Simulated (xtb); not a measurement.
# GFN0-xTB run of CH3I (methyl iodide), part 2 of 2

xtb 6.7.1 later snapshot. The steps go on from the part before.

### Step 3. The triplet, same level

.CHRG

```
0
```

.UHF

```
2
```

coord

```
$coord angs
    -0.0436800    -0.1612300     0.1517400  C
     0.3712100     1.3696800    -1.2893000  I
     0.7546000    -0.8911800     0.1090400  H
    -0.0895400     0.2991300     1.1304700  H
    -0.9925900    -0.6163900    -0.1019500  H
$end
```

Run with:

```bash
xtb coord --gfn 0 --grad > coord.out
```

Log:

```text
* xtb version 6.7.1
   ID    Z sym.   atoms
    1    6 C      1
    2   53 I      2
    3    1 H      3-5

           -------------------------------------------------
          |                Calculation Setup                |
           -------------------------------------------------

          program call               : xtb coord --gfn 0 --grad
          coordinate file            : coord
          omp threads                :                     1

           -------------------------------------------------
          |                 G F N 0 - x T B                 |
           -------------------------------------------------

      * Hamiltonian:
        H0-scaling (s, p, d)           2.000000    2.486800    2.270000
        zeta-weighting                 1.000000
      * Dispersion:
        s8                             2.850000
        a1                             0.800000
        a2                             4.600000
        s9                             0.000000
      * Repulsion:
        kExp                           1.500000
        rExp                           1.000000
      * Coulomb:
        alpha                          0.000000
        third order                    atomic
        anisotropic                    false
      * Polar bond correction:
        rad-shift                      0.053700
        strength                      -0.012900
        en-exp                         3.484700
        en-scale                       0.509700

          ...................................................
          :                      SETUP                      :
          :.................................................:
          :  # basis functions                  20          :
          :  # atomic orbitals                  19          :
          :  # shells                           11          :
          :  # electrons                        14          :
          :  electronic temp.          300.0000000     K    :
          :  accuracy                    1.0000000          :
          :  -> integral cutoff          0.2500000E+02      :
          :  -> integral neglect         0.1000000E-07      :
          ...................................................
  Checking positiv definite overlap ...  done.

         #    Occupation            Energy/Eh            Energy/eV
      -------------------------------------------------------------
         1        2.0000           -0.6594079             -17.9434
         2        2.0000           -0.6183422             -16.8259
         3        2.0000           -0.5344961             -14.5444
         4        2.0000           -0.5344882             -14.5442
         5        2.0000           -0.4831621             -13.1475
         6        1.5001           -0.4218575             -11.4793
         7        1.4999           -0.4218568             -11.4793
         8        1.0000           -0.2664982              -7.2518 (HOMO)
         9                         -0.1282994              -3.4912 (LUMO)
        10                         -0.1067275              -2.9042
        11                         -0.1067252              -2.9041
        12                         -0.0529169              -1.4399
        13                         -0.0529156              -1.4399
       ...                                ...                  ...
        19                          0.4085467              11.1171
      -------------------------------------------------------------
                  HL-Gap            0.1381988 Eh            3.7606 eV
             Fermi-level            0.0000000 Eh            0.0000 eV

 EHT (total)                   0 d,  0 h,  0 min,  0.001 sec
 EHT setup                      ...        0 min,  0.000 sec (  3.330%)
 Coordination number            ...        0 min,  0.000 sec (  1.969%)
 EEQ model density              ...        0 min,  0.000 sec (  2.184%)
 D4 Dispersion                  ...        0 min,  0.000 sec (  8.267%)
 Integral evaluation            ...        0 min,  0.000 sec ( 21.247%)
 Cholesky factorization         ...        0 min,  0.000 sec (  2.719%)
 Zeroth order Hamiltonian       ...        0 min,  0.000 sec ( 17.554%)
 Gradient calculation           ...        0 min,  0.000 sec ( 32.477%)

         :::::::::::::::::::::::::::::::::::::::::::::::::::::
         ::                     SUMMARY                     ::
         :::::::::::::::::::::::::::::::::::::::::::::::::::::
         :: total energy              -7.141677338873 Eh    ::
         :: gradient norm              0.117362524564 Eh/a0 ::
         :: HOMO-LUMO gap              3.760581197352 eV    ::
         ::.................................................::
         :: H0 energy                 -7.193179549206 Eh    ::
         :: repulsion energy           0.067835085373 Eh    ::
         :: electrostat energy        -0.015711832708 Eh    ::
         :: -> Gsolv                   0.000000000000 Eh    ::
         ::    -> Gsasa                0.000000000000 Eh    ::
         ::    -> Gshift               0.000000000000 Eh    ::
         :: dispersion energy         -0.000621042332 Eh    ::
         :: short-range corr.          0.000000000000 Eh    ::
         :: add. restraining           0.000000000000 Eh    ::
         :: total charge               0.000000000000 e     ::
         :::::::::::::::::::::::::::::::::::::::::::::::::::::

           -------------------------------------------------
          |                Property Printout                |
           -------------------------------------------------

    * Orbital Energies and Occupations

         #    Occupation            Energy/Eh            Energy/eV
      -------------------------------------------------------------
         1        2.0000           -0.6594079             -17.9434
         2        2.0000           -0.6183422             -16.8259
         3        2.0000           -0.5344961             -14.5444
         4        2.0000           -0.5344882             -14.5442
         5        2.0000           -0.4831621             -13.1475
         6        1.5001           -0.4218575             -11.4793
         7        1.4999           -0.4218568             -11.4793
         8        1.0000           -0.2664982              -7.2518 (HOMO)
         9                         -0.1282994              -3.4912 (LUMO)
        10                         -0.1067275              -2.9042
        11                         -0.1067252              -2.9041
        12                         -0.0529169              -1.4399
        13                         -0.0529156              -1.4399
        14                          0.0196511               0.5347
        15                          0.0196611               0.5350
        16                          0.2825314               7.6881
        17                          0.2826114               7.6902
        18                          0.3297776               8.9737
        19                          0.4085467              11.1171
      -------------------------------------------------------------
                  HL-Gap            0.1381988 Eh            3.7606 eV
             Fermi-level            0.0000000 Eh            0.0000 eV

     #   Z          covCN         q      C6AA      α(0)
     1   6          3.732    -0.265    29.036     7.782
     2  53          0.977    -0.138   380.634    33.700
     3   1          0.932     0.134     1.503     1.917
     4   1          0.932     0.134     1.503     1.917
     5   1          0.932     0.134     1.503     1.917

 Mol. C6AA /au·bohr⁶  :        813.157190
 Mol. C8AA /au·bohr⁸  :      52162.860078
 Mol. α(0) /au        :         47.232776

Wiberg/Mayer (AO) data.
largest (>0.10) Wiberg bond orders for each atom

 ---------------------------------------------------------------------------
     #   Z sym  total        # sym  WBO       # sym  WBO       # sym  WBO
 ---------------------------------------------------------------------------
     1   6      3.810 --     3      0.954     5      0.954     4      0.954
                             2      0.947
     2  53      1.098 --     1      0.947
     3   1      1.004 --     1      0.954
     4   1      1.004 --     1      0.954
     5   1      1.004 --     1      0.954
 ---------------------------------------------------------------------------

Topologies differ in total number of bonds
Writing topology from bond orders to xtbtopo.mol

 dipole moment from electron density (au)
     X       Y       Z
  -0.0386  -0.1426   0.1343  total (Debye):    0.508

           -------------------------------------------------
          | TOTAL ENERGY               -7.141677338873 Eh   |
          | GRADIENT NORM               0.117362524564 Eh/α |
          | HOMO-LUMO GAP               3.760581197352 eV   |
           -------------------------------------------------

------------------------------------------------------------------------
------------------------------------------------------------------------
 total:
 * wall-time:     0 d,  0 h,  0 min,  0.006 sec
 *  cpu-time:     0 d,  0 h,  0 min,  0.006 sec
 * ratio c/w:     1.000 speedup
 SCF:
 * wall-time:     0 d,  0 h,  0 min,  0.001 sec
 *  cpu-time:     0 d,  0 h,  0 min,  0.001 sec
 * ratio c/w:     0.998 speedup
```

Standard error:

```text
normal termination of xtb
```

Run time: 0.017 s. Hardware: 1 thread of Arm Neoverse V2, shared host.

### Step 4. Outcome

What follows sums up all 2 parts.

At GFN0-xTB:

```
                                        quantity         value
                           singlet: total energy   -7.29572 Eh
                          singlet: dipole moment        2.87 D
                            singlet: HOMO energy     -11.48 eV
                            singlet: LUMO energy      -7.25 eV
                          singlet: HOMO–LUMO gap       4.23 eV
                      singlet: dispersion energy  -1.63 kJ/mol
               singlet: largest force on an atom    0.399 eV/Å
         singlet: mean polarisability (D4 model)    47.2 bohr³
                           triplet: total energy   -7.14168 Eh
                          triplet: dipole moment        0.51 D
            triplet: HOMO energy (partly filled)      -7.25 eV
                            triplet: LUMO energy      -3.49 eV
                      triplet: dispersion energy  -1.63 kJ/mol
               triplet: largest force on an atom    4.665 eV/Å
         triplet: mean polarisability (D4 model)    47.2 bohr³
vertical energy of the triplet above the singlet      4.192 eV
```

What this shows: The method runs without spin polarisation, so open shells lack the exchange term that lowers high spin: such gaps come out too high and can have the wrong sign. The largest force (singlet) is 0.40 eV/Å: the shape isn't a stationary point for this species at this level. At this shape the triplet lies 4.19 eV (404 kJ/mol) above the singlet.
